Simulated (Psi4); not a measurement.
**ICl (SMILES ClI): PBE0/def2-TZVP (core potential)**

Aim: the vertical singlet–triplet gap of ICl at PBE0/def2-TZVP (core potential), from 2 runs. Input form: a QCSchema input.

The results are computed with Psi4 1.11.

4 further runs of the same task are left out: 4 that didn't finish.

**What is known from experiment.**

All values here are compiled ones from reference works and refer to the gas.

Thermochemistry gives a small positive enthalpy of formation from the elements. At 298 K it is 17.5 ± 0.1 kJ/mol [2], and another compilation has a standard value of 4.25 kcal/mol [1], about 18 kJ/mol. At 0 K the values are 19.1 ± 0.1 kJ/mol [2] and 4.574 ± 0.025 kcal/mol [3], which agree within their uncertainties. The reference state of iodine is the crystal, so a calculated formation enthalpy also needs the energy of solid iodine; the dissociation energy avoids this.

For dissociation into atoms, compiled thermochemical data give 49.6 kcal/mol at 298 K [4]. This is slightly low for that temperature, where the usual value is a little over 50 kcal/mol. Other compilations give an experimental bond energy of 50.5 kcal/mol [5] and a dissociation energy of 2.16 eV [6], about 50 kcal/mol. A static calculation without spin-orbit coupling overestimates the dissociation energy by roughly 0.35 eV, mostly because it misses the fine-structure lowering of the free iodine atom, and by a further 0.02 eV or so if zero-point energy is omitted.

Ionisation of the molecule requires 10.088 ± 0.01 eV [2].

For the bond length, a compilation based mainly on molecular spectroscopy gives 2.32 Å [7], and another gives 2.3207 Å [8].

Hyperfine structure in the microwave rotational spectrum gives a ³⁵Cl quadrupole coupling constant, eQq/h, of −82.5 MHz [10]; the same magnitude appears in a second compilation [9]. This is an older result, and later work gives about −86 MHz. For ¹²⁷I the compiled magnitude is 2944 MHz [9], also an old value, with later measurements slightly smaller.

Sources

[1] a printed reference work, on standard formation enthalpies of inorganic substances
[2] a printed reference work, on gas-phase ionization energies and ion thermochemistry of chlorine compounds
[3] a printed reference work, on enthalpies of formation of small gas molecules
[4] a printed reference work, on bond dissociation energies of gaseous molecules
[5] a printed reference work, on polar covalence and bond energies of gaseous halides
[6] a printed reference work, on electron affinities and diatomic molecule dissociation energies
[7] a printed reference work, on bond energies and bond lengths of simple molecules
[8] a printed reference work, on bond force constants and lengths of diatomic molecules
[9] a printed reference work, on nuclear quadrupole coupling in diatomic halides
[10] a printed reference work, on nuclear quadrupole coupling constants and chemical bonding

This is context; the session makes no direct comparison.

### 1 The system as given

ICl has 2 atoms, charge 0, and is taken as a singlet. SMILES: `ClI`. The shape is that of a PBE0-D4/def2-TZVP optimisation.

Bond lengths: Cl1–I2 2.312 Å.

### 2 Energy and forces at PBE0/def2-TZVP (core potential)

Contents of cli.json:

```json
{
 "schema_name": "qcschema_input",
 "schema_version": 1,
 "molecule": {
  "schema_name": "qcschema_molecule",
  "schema_version": 2,
  "symbols": ["Cl", "I"],
  "geometry": [0.0, 0.0, -0.00487549, 0.0, 0.0, 4.36356659],
  "molecular_charge": 0,
  "molecular_multiplicity": 1,
  "fix_symmetry": "c1",
  "fix_com": true,
  "fix_orientation": true
 },
 "driver": "gradient",
 "model": {
  "method": "pbe0",
  "basis": "def2-TZVP"
 },
 "keywords": {
  "puream": true,
  "e_convergence": 1e-09,
  "d_convergence": 1e-08,
  "scf_type": "pk",
  "dft_radial_points": 99,
  "dft_spherical_points": 590,
  "scf_properties": ["MULLIKEN_CHARGES", "LOWDIN_CHARGES", "WIBERG_LOWDIN_INDICES"]
 }
}
```

Launch:

```sh
$ psi4 --qcschema cli.json -n 1 --memory 2200MB
```

stdout, cut to the lines that bear on the results:

```text
[...]
    !!!  WARNING: ECP capability is in beta. Please check occupations closely.  !!!
[...]
  Running in c1 symmetry.
[...]
  Nuclear repulsion =   97.288688327990840
[...]
  Multiplicity = 1
[...]
  Nalpha       = 21
  Nbeta        = 21
[...]
    Number of basis functions: 87
[...]
   @RKS iter   1:  -757.57745400305816   -2.17656e+00   8.60277e-03 DIIS/ADIIS
[...]
   @RKS iter  10:  -757.77870012237815   -1.51203e-11   8.03957e-09 DIIS
[...]
    Orbital Energies [Eh]
    ---------------------
    Doubly Occupied:
       1A   -101.732128     2A     -9.556522     3A     -7.292065
       4A     -7.281535     5A     -7.281535     6A     -6.944687
       7A     -4.964255     8A     -4.945353     9A     -4.945353
      10A     -1.990336    11A     -1.984280    12A     -1.984280
      13A     -1.968060    14A     -1.968060    15A     -0.878558
      16A     -0.713409    17A     -0.435763    18A     -0.381719
      19A     -0.381719    20A     -0.286654    21A     -0.286654
[...]
  @RKS Final Energy:  -757.77870012237815
   => Energetics <=
    Nuclear Repulsion Energy =             97.2886883279908403
    One-Electron Energy =               -1346.9278018318834711
    Two-Electron Energy =                 530.0198127634486127
    DFT Exchange-Correlation Energy =     -38.1593993819342145
    Empirical Dispersion Energy =           0.0000000000000000
    VV10 Nonlocal Energy =                  0.0000000000000000
    Total Energy =                       -757.7787001223781544
[...]
 Multipole Moments:
 ------------------------------------------------------------------------------------
     Multipole            Electronic (a.u.)      Nuclear  (a.u.)        Total (a.u.)
 ------------------------------------------------------------------------------------
 L = 1.  Multiply by 2.5417464519 to convert [e a0] to [Debye]
 Dipole X            :         -0.0000000            0.0000000           -0.0000000
 Dipole Y            :         -0.0000000            0.0000000           -0.0000000
 Dipole Z            :       -108.5598025          109.0062814            0.4464789
 Magnitude           :                                                    0.4464789
[...]
  Mulliken Charges: (a.u.)
   Center  Symbol    Alpha    Beta     Spin     Total
       1    CL     8.59029  8.59029  0.00000 -0.18057
       2     I    12.40971 12.40971  0.00000  0.18057
   Total alpha = 21.00000, Total beta = 21.00000, Total charge = -0.00000
  Lowdin Charges: (a.u.)
   Center  Symbol    Alpha    Beta     Spin     Total
       1    CL     8.52996  8.52996  0.00000 -0.05992
       2     I    12.47004 12.47004  0.00000  0.05992
  Total alpha = 21.00000, Total beta = 21.00000, Total charge = -0.00000
[...]
  -Total Gradient:
     Atom            X                  Y                   Z
    ------   -----------------  -----------------  -----------------
       1        0.000000000024     0.000000000077     0.000021457712
       2       -0.000000000024    -0.000000000077    -0.000017819581
[...]
```

The result, in JSON:

```text
{
 "driver": "gradient",
 "model": {
  "method": "pbe0",
  "basis": "def2-TZVP"
 },
 "success": true,
 "return_result": [2.427552893446344e-11, 7.679329317151042e-11, 2.14577124721671e-05, -2.4187307377080333e-11, -7.665466984290748e-11, -1.7819580866468288e-05],
 "properties": {
  "calcinfo_nbasis": 87,
  "calcinfo_nmo": 87,
  "calcinfo_nalpha": 21,
  "calcinfo_nbeta": 21,
  "calcinfo_natom": 2,
  "nuclear_repulsion_energy": 97.28868832799084,
  "return_energy": -757.7787001223782,
  "return_gradient": [2.427552893446344e-11, 7.679329317151042e-11, 2.14577124721671e-05, -2.4187307377080333e-11, -7.665466984290748e-11, -1.7819580866468288e-05],
  "scf_one_electron_energy": -1346.9278018318835,
  "scf_two_electron_energy": 530.0198127634486,
  "scf_xc_energy": -38.159399381934215,
  "scf_dipole_moment": [-2.5609972203050553e-09, -8.654432527297706e-09, 0.4464788859704498],
  "scf_total_energy": -757.7787001223782,
  "scf_total_gradient": [2.427552893446344e-11, 7.679329317151042e-11, 2.14577124721671e-05, -2.4187307377080333e-11, -7.665466984290748e-11, -1.7819580866468288e-05],
  "scf_iterations": 10
 }
}
```

Wall time 6.9 s (1 thread of AMD EPYC 9R45 (Zen 5), shared host); peak memory 0.54 GiB.

### 3 The triplet at the same level

Contents of input.json:

```json
{
  "schema_name": "qcschema_input",
  "schema_version": 1,
  "molecule": {
    "schema_name": "qcschema_molecule",
    "schema_version": 2,
    "symbols": ["Cl", "I"],
    "geometry": [0.0, 0.0, -0.00487549, 0.0, 0.0, 4.36356659],
    "molecular_charge": 0,
    "molecular_multiplicity": 3,
    "fix_symmetry": "c1"
  },
  "driver": "gradient",
  "model": {
    "method": "pbe0",
    "basis": "def2-TZVP"
  },
  "keywords": {
    "reference": "uks",
    "puream": true,
    "e_convergence": 1e-09,
    "d_convergence": 1e-08,
    "scf_type": "pk",
    "dft_radial_points": 99,
    "dft_spherical_points": 590,
    "maxiter": 100,
    "scf_properties": ["MAYER_INDICES", "QUADRUPOLE", "WIBERG_LOWDIN_INDICES"]
  }
}
```

Launch:

```sh
$ psi4 --qcschema input.json -n 1 --memory 2200MB
```

stdout, cut to the lines that bear on the results:

```text
[...]
    !!!  WARNING: ECP capability is in beta. Please check occupations closely.  !!!
[...]
  Running in c1 symmetry.
[...]
  Nuclear repulsion =   97.288688327990840
[...]
  Multiplicity = 3
[...]
  Nalpha       = 22
  Nbeta        = 20
[...]
    Number of basis functions: 87
[...]
   @UKS iter   1:  -757.43350916783845   -2.03259e+00   9.30994e-03 ADIIS/DIIS
[...]
   @UKS iter  13:  -757.70055764063591   -3.29692e-12   1.95396e-09 DIIS
[...]
   @S^2 Observed:                2.005600015E+00
[...]
  @UKS Final Energy:  -757.70055764063591
   => Energetics <=
    Nuclear Repulsion Energy =             97.2886883279908403
    One-Electron Energy =               -1346.9661216834288098
    Two-Electron Energy =                 530.1531367796299037
    DFT Exchange-Correlation Energy =     -38.1762610648279050
    Empirical Dispersion Energy =           0.0000000000000000
    VV10 Nonlocal Energy =                  0.0000000000000000
    Total Energy =                       -757.7005576406359069
[...]
 Multipole Moments:
 ------------------------------------------------------------------------------------
     Multipole            Electronic (a.u.)      Nuclear  (a.u.)        Total (a.u.)
 ------------------------------------------------------------------------------------
 L = 1.  Multiply by 2.5417464519 to convert [e a0] to [Debye]
 Dipole X            :         -0.0000002            0.0000000           -0.0000002
 Dipole Y            :         -0.0000001            0.0000000           -0.0000001
 Dipole Z            :         35.1579369          -34.6282318            0.5297051
 Magnitude           :                                                    0.5297051
 L = 2.  Multiply by 1.3450342976 to convert [e a0^2] to [Debye ang]
 Quadrupole XX       :        -29.1432869            0.0000000          -29.1432869
 Quadrupole XY       :         -0.9546154            0.0000000           -0.9546154
[...]
  -Total Gradient:
     Atom            X                  Y                   Z
    ------   -----------------  -----------------  -----------------
       1        0.000000000107     0.000000000062     0.079557709145
       2       -0.000000000107    -0.000000000062    -0.079556603593
[...]
```

The result, in JSON:

```text
{
 "driver": "gradient",
 "model": {
  "method": "pbe0",
  "basis": "def2-TZVP"
 },
 "success": true,
 "return_result": [1.0667809307369411e-10, 6.199641317063046e-11, 0.07955770914498454, -1.0679638883880758e-10, -6.249157895521845e-11, -0.07955660359314995],
 "properties": {
  "calcinfo_nbasis": 87,
  "calcinfo_nmo": 87,
  "calcinfo_nalpha": 22,
  "calcinfo_nbeta": 20,
  "calcinfo_natom": 2,
  "nuclear_repulsion_energy": 97.28868832799084,
  "return_energy": -757.7005576406359,
  "return_gradient": [1.0667809307369411e-10, 6.199641317063046e-11, 0.07955770914498454, -1.0679638883880758e-10, -6.249157895521845e-11, -0.07955660359314995],
  "scf_one_electron_energy": -1346.9661216834288,
  "scf_two_electron_energy": 530.1531367796299,
  "scf_xc_energy": -38.176261064827905,
  "scf_dipole_moment": [-2.3504825400353482e-07, -1.3832358226967952e-07, 0.5297050700493386],
  "scf_total_energy": -757.7005576406359,
  "scf_total_gradient": [1.0667809307369411e-10, 6.199641317063046e-11, 0.07955770914498454, -1.0679638883880758e-10, -6.249157895521845e-11, -0.07955660359314995],
  "scf_iterations": 13
 }
}
```

It took 8.7 s on 1 thread of AMD EPYC 9R45 (Zen 5), shared host; peak memory 0.54 GiB.

### 4 Results

At PBE0/def2-TZVP (core potential):

| quantity | value |
| --- | --- |
| singlet: total energy | -757.77870 Eh |
| singlet: dipole moment | 1.13 D |
| singlet: HOMO energy | -7.80 eV |
| singlet: LUMO energy | -3.42 eV |
| singlet: HOMO–LUMO gap | 4.38 eV |
| singlet: largest force on an atom | 0.001 eV/Å |
| triplet: total energy | -757.70056 Eh |
| triplet: dipole moment | 1.35 D |
| triplet: HOMO energy (highest over α and β) | -5.69 eV |
| triplet: LUMO energy (lowest over α and β) | -5.56 eV |
| triplet: ⟨S²⟩ | 2.006 |
| triplet: largest force on an atom | 4.091 eV/Å |
| vertical energy of the triplet above the singlet | 2.126 eV |

**Reading.** At this shape the triplet lies 2.13 eV (205 kJ/mol) above the singlet.
